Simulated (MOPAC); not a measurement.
# PH (SMILES [PH]): PM7

Aim: the adiabatic ionisation energy of PH at PM7, from 2 runs. 

Program for the calculation: MOPAC 23.2.5.

9 further runs of the same task are left out: 9 set aside as unsound or not needed.

**Experimental background.**

The values here are for the free PH radical in the gas phase and its deuterated form PD, all taken from reference works. For the X ³Σ⁻ ground state, an equilibrium P–H bond length of 1.422 Å is tabulated [2]. Rotational analysis of the emission bands of ³¹P²H gives r₀ = 1.429 Å in the same state and 1.461 Å in the excited A ³Π state [3], so the bond lengthens by 0.032 Å on excitation. The r₀ values are effective lengths for the lowest vibrational level and include zero-point motion, which makes them longer than the equilibrium length by roughly 0.01 Å.

The rotational constants B₀, from the electronic emission spectrum, are 8.412 cm⁻¹ (X ³Σ⁻) and 8.025 cm⁻¹ (A ³Π) for ³¹P¹H, and 4.363 and 4.175 cm⁻¹ for the same two states of ³¹P²H [3]. Deuteration nearly halves B₀ because it almost doubles the reduced mass, while the drop from X to A in both isotopologues reflects the longer bond of the excited state. These constants also refer to the lowest vibrational level, and so lie slightly below the equilibrium constants.

The harmonic frequency ωₑ of the ground state is tabulated as 2380 cm⁻¹ [2], but this is an old value, and later measurements give about 2365 cm⁻¹. The electron affinity of the neutral radical is 1.03 eV [1].

Sources

[1] a printed reference work, on molecular dipole moments, polarizabilities and electron affinities
[2] a printed reference work, on ab initio calculations of small molecule properties
[3] a printed reference work, on spectroscopic constants of diatomic molecules

The runs below aren't set against these values.

## 1. The structure to begin with

The species is PH (2 atoms), meant as a triplet with charge 0. As SMILES, `[PH]`. All atoms were displaced at random from a relaxed shape. The run starts from this shape.

Bond lengths: P1–H2 1.417 Å.

## 2. A structure relaxation at PM7

run.mop reads:

```
EF BONDS DISP UHF TRIPLET CYCLES=300 GNORM=0.01 GRADIENTS PM7 AUX(PRECISION=6) T=10M THREADS=1


P     -0.004794     0.006997    -0.005734
H     -0.009830     0.002623     1.410853
```

Launch:

```console
$ mopac run.mop
```

run.out:

```text
MOPAC v23.2.5
PM7 CALCULATION RESULTS

 *  PM7        - The PM7 Hamiltonian to be used
 *  TRIPLET    - SPIN STATE DEFINED AS A TRIPLET
 *  UHF        - UNRESTRICTED HARTREE-FOCK CALCULATION
 *  EF         - USE EF ROUTINE FOR MINIMUM SEARCH
 *  THREADS=1  - MULTI-THREADING NOT USED
 *  CYCLES=    - DO A MAXIMUM OF 300 STEPS
 *  GNORM      - EXIT WHEN GRADIENT NORM DROPS BELOW 0.010
 *  AUX        - OUTPUT AUXILIARY INFORMATION
 *  GRADIENTS  - ALL GRADIENTS TO BE PRINTED
 *  DISP       - PRINT DISPERSION AND HYDROGEN BOND ENERGIES
 *  BONDS      - FINAL BOND-ORDER MATRIX TO BE PRINTED
EF BONDS DISP UHF TRIPLET CYCLES=300 GNORM=0.01 GRADIENTS PM7 AUX(PRECISION=6) T=10M THREADS=1

   ATOM   CHEMICAL          X               Y               Z
  NUMBER   SYMBOL      (ANGSTROMS)     (ANGSTROMS)     (ANGSTROMS)

     1       P         -0.00479400  *   0.00699700  *  -0.00573400  *
     2       H         -0.00983000  *   0.00262300  *   1.41085300  *

          CARTESIAN COORDINATES

    NO.       ATOM           X           Y           Z

     1         P         -0.0048      0.0070     -0.0057
     2         H         -0.0098      0.0026      1.4109

           Empirical Formula: H P  =     2 atoms

      MOLECULAR POINT GROUP   :   C*v

 TRIPLET STATE CALCULATION

          UHF CALCULATION, NO. OF ALPHA ELECTRONS =    4
                           NO. OF BETA  ELECTRONS =    2

          Geometry optimization using EF

          DIAGONAL MATRIX USED AS START HESSIAN

 CYCLE:     1 TIME:   0.000 TIME LEFT: 10.00M  GRAD.:    83.565 HEAT:  66.19450
 CYCLE:     2 TIME:   0.008 TIME LEFT: 10.00M  GRAD.:     9.433 HEAT:  62.79283
 CYCLE:     3 TIME:   0.000 TIME LEFT: 10.00M  GRAD.:     1.605 HEAT:  62.73669
 CYCLE:     4 TIME:   0.000 TIME LEFT: 10.00M  GRAD.:     0.041 HEAT:  62.73507
 CYCLE:     5 TIME:   0.000 TIME LEFT: 10.00M  GRAD.:     0.000 HEAT:  62.73507

     GRADIENT =  0.00041 IS LESS THAN CUTOFF =  0.01000

 -------------------------------------------------------------------------------
 EF BONDS DISP UHF TRIPLET CYCLES=300 GNORM=0.01 GRADIENTS PM7 AUX(PRECISION=6) T=10M THREADS=1

     GEOMETRY OPTIMISED USING EIGENVECTOR FOLLOWING (EF).
     SCF FIELD WAS ACHIEVED

                              PM7 CALCULATION

          FINAL HEAT OF FORMATION =         62.73507 KCAL/MOL =     262.48352 KJ/MOL

          TOTAL ENERGY            =      -4299.09794 KCAL/MOL = ELECTRONIC ENERGY + CORE-CORE REPULSION
          ENERGY OF ATOMS         =       4361.83475 KCAL/MOL
                              SUM =         62.73681 KCAL/MOL
          DISPERSION ENERGY       =         -0.00174 KCAL/MOL
                              SUM =         62.73507 KCAL/MOL = FINAL HEAT OF FORMATION

          TOTAL ENERGY            =       -186.42653 EV
          ELECTRONIC ENERGY       =       -216.15638 EV
          CORE-CORE REPULSION     =         29.72985 EV
          COSMO AREA              =         58.95 SQUARE ANGSTROMS
          COSMO VOLUME            =         41.77 CUBIC ANGSTROMS

          GRADIENT NORM           =          0.00041          =       0.00029 PER ATOM
          IONIZATION POTENTIAL    =         10.733691 EV
          ALPHA SOMO LUMO (EV)    =        -10.734  1.800
          BETA  SOMO LUMO (EV)    =        -13.137 -3.715
          NO. OF ALPHA ELECTRONS  =          4
          NO. OF BETA  ELECTRONS  =          2
          MOLECULAR WEIGHT        =         31.9817         POINT GROUP:  C*v

          MOLECULAR DIMENSIONS (Angstroms)

            Atom       Atom       Distance
            H     2    P     1     1.54081
            H     2    P     1     0.00000
            P     1    H     2     0.00000

          SCF CALCULATIONS        =          7

          WALL-CLOCK TIME         =      0.016 SECONDS
          COMPUTATION TIME        =      0.016 SECONDS

       FINAL  POINT  AND  DERIVATIVES

   PARAMETER     ATOM    TYPE            VALUE        GRADIENT
      1          1  P    CARTESIAN X    -0.004679     -0.000070  KCAL/ANGSTROM
      2          1  P    CARTESIAN Y     0.007140     -0.000062  KCAL/ANGSTROM
      3          1  P    CARTESIAN Z    -0.067838      0.000274  KCAL/ANGSTROM
      4          2  H    CARTESIAN X    -0.009945      0.000070  KCAL/ANGSTROM
      5          2  H    CARTESIAN Y     0.002480      0.000062  KCAL/ANGSTROM
      6          2  H    CARTESIAN Z     1.472957     -0.000274  KCAL/ANGSTROM

   ATOM   CHEMICAL          X               Y               Z
  NUMBER   SYMBOL      (ANGSTROMS)     (ANGSTROMS)     (ANGSTROMS)

     1       P         -0.00467940  *   0.00714009  *  -0.06783783  *
     2       H         -0.00994460  *   0.00247991  *   1.47295683  *

                             CARTESIAN COORDINATES

   1    P       -0.004679399     0.007140095    -0.067837834
   2    H       -0.009944601     0.002479905     1.472956835

           Empirical Formula: H P  =     2 atoms

      MOLECULAR POINT GROUP   :   C*v

          ALPHA EIGENVALUES
 -46.40036 -14.05876 -10.73369 -10.73369   1.80040 103.73340 103.73340 104.03726
 104.03726 104.35504

           BETA EIGENVALUES
 -43.04370 -13.13746  -3.71479  -3.71479   1.97841 103.73447 103.73447 104.02336
 104.02336 104.26817

              NET ATOMIC CHARGES AND DIPOLE CONTRIBUTIONS

  ATOM NO.   TYPE          CHARGE      No. of ELECS.   s-Pop       p-Pop       d-Pop
    1          P          -0.172465        5.1725     1.95718     3.20861     0.00667
    2          H           0.172465        0.8275     0.82753
 DIPOLE           X         Y         Z       TOTAL
 POINT-CHG.    -0.004    -0.004     1.276     1.276
 HYBRID        -0.001    -0.001     0.330     0.330
 SUM           -0.005    -0.005     1.607     1.607

          ATOMIC ORBITAL ELECTRON POPULATIONS

     Atom    s        px        py        pz      x^2-y^2     xz        z^2       yz        xy
    1  P   1.95718   1.00000   1.00000   1.20861   0.00000   0.00000   0.00667   0.00000   0.00000
    2  H   0.82753

                    (SZ)    =    1.000000
                    (S**2)  =    2.019806

          ATOMIC ORBITAL SPIN POPULATIONS

    Atom   Total    s     px     py     pz   x^2-y^2  xz     z^2    yz     xy
         Atomic
    1  P  2.1345 -0.001  1.000  1.000  0.137  0.000  0.000 -0.001  0.000  0.000
    2  H -0.1345 -0.135

          BONDING CONTRIBUTION OF EACH ALPHA M.O.

  0.1179  0.7878  0.0000  0.0000 -0.8938 -0.0000 -0.0000 -0.0000 -0.0000 -0.0119

          BONDING CONTRIBUTION OF EACH BETA  M.O.

  0.1218  0.8767 -0.0000 -0.0000 -0.9821 -0.0000 -0.0000 -0.0000 -0.0000 -0.0164

            (VALENCIES)   BOND ORDERS

     1  P     (2.971)     2  H 1.146

     2  H     (0.970)     1  P 1.146

 *                    *
 * JOB ENDED NORMALLY *
 *                    *

 TOTAL JOB TIME:             0.02 SECONDS

 == MOPAC DONE ==
```

It took 0.04 s on 1 thread of Arm Neoverse N1, shared host.

The path in brief:

```
step  energy from the first frame kept (eV)  largest force (eV/Å)
   0                                 0.0000                2.5624
   1                                -0.1475                0.2893
   2                                -0.1499                0.0492
   3                                -0.1500                0.0012
   4                                -0.1500                0.0000
```

After the run. Bond lengths: P1–H2 1.541 Å.

## 3. The doublet cation: a structure relaxation at PM7

mol.mop reads:

```
PM7 DISP GNORM=0.05 CHARGE=1 CYCLES=300 AUX(PRECISION=6) T=10M THREADS=1
HP

P -0.004679 1 0.007140 1 -0.067838 1
H -0.009945 1 0.002480 1 1.472957 1
```

Launch:

```console
$ mopac mol.mop
```

mol.out:

```text
MOPAC v23.2.5
PM7 CALCULATION RESULTS

 *  PM7        - The PM7 Hamiltonian to be used
 *
 *
 *
 *                 CHARGE ON SYSTEM = +1
 *
 *
 *
 *  THREADS=1  - MULTI-THREADING NOT USED
 *  CYCLES=    - DO A MAXIMUM OF 300 STEPS
 *  GNORM      - EXIT WHEN GRADIENT NORM DROPS BELOW 0.050
 *  AUX        - OUTPUT AUXILIARY INFORMATION
 *  DISP       - PRINT DISPERSION AND HYDROGEN BOND ENERGIES
PM7 DISP GNORM=0.05 CHARGE=1 CYCLES=300 AUX(PRECISION=6) T=10M THREADS=1
 HP

   ATOM   CHEMICAL          X               Y               Z
  NUMBER   SYMBOL      (ANGSTROMS)     (ANGSTROMS)     (ANGSTROMS)

     1       P         -0.00467900  *   0.00714000  *  -0.06783800  *
     2       H         -0.00994500  *   0.00248000  *   1.47295700  *

          CARTESIAN COORDINATES

    NO.       ATOM           X           Y           Z

     1         P         -0.0047      0.0071     -0.0678
     2         H         -0.0099      0.0025      1.4730

           Empirical Formula: H P  =     2 atoms

      MOLECULAR POINT GROUP   :   C*v

          UHF CALCULATION, NO. OF ALPHA ELECTRONS =    3
                           NO. OF BETA  ELECTRONS =    2

          Geometry optimization using EF

          DIAGONAL MATRIX USED AS START HESSIAN

 CYCLE:     1 TIME:   0.000 TIME LEFT: 10.00M  GRAD.:     7.685 HEAT:  309.3978
 CYCLE:     2 TIME:   0.008 TIME LEFT: 10.00M  GRAD.:     0.280 HEAT:  309.3625
 CYCLE:     3 TIME:   0.000 TIME LEFT: 10.00M  GRAD.:     0.006 HEAT:  309.3624

     GRADIENT =  0.00563 IS LESS THAN CUTOFF =  0.05000

 -------------------------------------------------------------------------------
 PM7 DISP GNORM=0.05 CHARGE=1 CYCLES=300 AUX(PRECISION=6) T=10M THREADS=1
 HP

     GEOMETRY OPTIMISED USING EIGENVECTOR FOLLOWING (EF).
     SCF FIELD WAS ACHIEVED

                              PM7 CALCULATION

          FINAL HEAT OF FORMATION =        309.36243 KCAL/MOL =    1294.37239 KJ/MOL

          TOTAL ENERGY            =      -4052.47059 KCAL/MOL = ELECTRONIC ENERGY + CORE-CORE REPULSION
          ENERGY OF ATOMS         =       4361.83475 KCAL/MOL
                              SUM =        309.36417 KCAL/MOL
          DISPERSION ENERGY       =         -0.00174 KCAL/MOL
                              SUM =        309.36243 KCAL/MOL = FINAL HEAT OF FORMATION

          TOTAL ENERGY            =       -175.73176 EV
          ELECTRONIC ENERGY       =       -205.25256 EV
          CORE-CORE REPULSION     =         29.52080 EV
          COSMO AREA              =         58.91 SQUARE ANGSTROMS
          COSMO VOLUME            =         41.75 CUBIC ANGSTROMS

          GRADIENT NORM           =          0.00563          =       0.00398 PER ATOM
          IONIZATION POTENTIAL    =         13.679554 EV
          ALPHA SOMO LUMO (EV)    =        -13.680-10.655
          BETA  SOMO LUMO (EV)    =        -17.083 -9.618
          NO. OF ALPHA ELECTRONS  =          3
          NO. OF BETA  ELECTRONS  =          2
          MOLECULAR WEIGHT        =         31.9817         POINT GROUP:  C*v

          MOLECULAR DIMENSIONS (Angstroms)

            Atom       Atom       Distance
            H     2    P     1     1.55392
            H     2    P     1     0.00000
            P     1    H     2     0.00000

          SCF CALCULATIONS        =          6

          WALL-CLOCK TIME         =      0.016 SECONDS
          COMPUTATION TIME        =      0.015 SECONDS

   ATOM   CHEMICAL          X               Y               Z
  NUMBER   SYMBOL      (ANGSTROMS)     (ANGSTROMS)     (ANGSTROMS)

     1       P         -0.00466762  *   0.00715457  *  -0.07439108  *
     2       H         -0.00995638  *   0.00246543  *   1.47951008  *

                             CARTESIAN COORDINATES

   1    P       -0.004667622     0.007154565    -0.074391083
   2    H       -0.009956378     0.002465435     1.479510083

           Empirical Formula: H P  =     2 atoms

      MOLECULAR POINT GROUP   :   C*v

          ALPHA EIGENVALUES
 -52.12887 -17.47565 -13.67955 -10.65522  -2.04690  94.61875  94.64859  94.84000
  94.84065  95.27861

           BETA EIGENVALUES
 -50.41839 -17.08302  -9.61798  -7.68573  -1.96283  94.61807  94.64975  94.83107
  94.83189  95.22567

              NET ATOMIC CHARGES AND DIPOLE CONTRIBUTIONS

  ATOM NO.   TYPE          CHARGE      No. of ELECS.   s-Pop       p-Pop       d-Pop
    1          P           0.863615        4.1364     1.96472     2.16400     0.00766
    2          H           0.136385        0.8636     0.86361
 DIPOLE           X         Y         Z       TOTAL
 POINT-CHG.    -0.003    -0.002     0.783     0.783
 HYBRID        -0.001    -0.001     0.239     0.239
 SUM           -0.003    -0.003     1.022     1.022

          ATOMIC ORBITAL ELECTRON POPULATIONS

     Atom    s        px        py        pz      x^2-y^2     xz        z^2       yz        xy
    1  P   1.96472   1.00000   0.00001   1.16399   0.00000   0.00000   0.00766   0.00000   0.00000
    2  H   0.86361

                    (SZ)    =    0.500000
                    (S**2)  =    0.755848

          ATOMIC ORBITAL SPIN POPULATIONS

    Atom   Total    s     px     py     pz   x^2-y^2  xz     z^2    yz     xy
         Atomic
    1  P  1.0736 -0.001  1.000  0.000  0.075 -0.000  0.000 -0.001 -0.000  0.000
    2  H -0.0736 -0.074

 *                    *
 * JOB ENDED NORMALLY *
 *                    *

 TOTAL JOB TIME:             0.02 SECONDS

 == MOPAC DONE ==
```

Run time: 0.05 s. Hardware: 1 thread of Arm Neoverse N1, shared host.

Step by step:

```
step  energy from the first frame kept (eV)  largest force (eV/Å)
   0                                 0.0000                0.2356
   1                                -0.0015                0.0086
   2                                -0.0015                0.0002
```

After the run. Bond lengths: P1–H2 1.554 Å.

## 4. Summary of results

Level: PM7.

```
                                                               quantity           value
                                    run 1, PM7: total energy at the end     -6.85105 Eh
                                              run 1, PM7: dipole moment          1.61 D
                                 run 1, PM7: HOMO energy (over α and β)       -10.73 eV
                                 run 1, PM7: LUMO energy (over α and β)        -3.71 eV
                                                run 1, PM7: bond length         1.541 Å
                                          run 1, PM7: dispersion energy    -0.01 kJ/mol
                                          run 1, PM7: heat of formation   62.7 kcal/mol
                                                       run 1, PM7: ⟨S²⟩           2.020
                                doublet cation: total energy at the end     -6.45802 Eh
                             doublet cation: HOMO energy (over α and β)       -13.68 eV
                                            doublet cation: bond length         1.554 Å
                                      doublet cation: dispersion energy    -0.01 kJ/mol
                                      doublet cation: heat of formation  309.4 kcal/mol
                                                   doublet cation: ⟨S²⟩           0.756
adiabatic ionisation energy (to the doublet cation, no zero-point term)       10.695 eV
```

The adiabatic ionisation energy (to the doublet cation, no zero-point term) is 10.69 eV (247 kcal/mol). The optimisation (run 1, PM7) took 4 steps and changed the energy by -0.150 eV. The optimisation (doublet cation) took 2 steps and changed the energy by -0.002 eV.
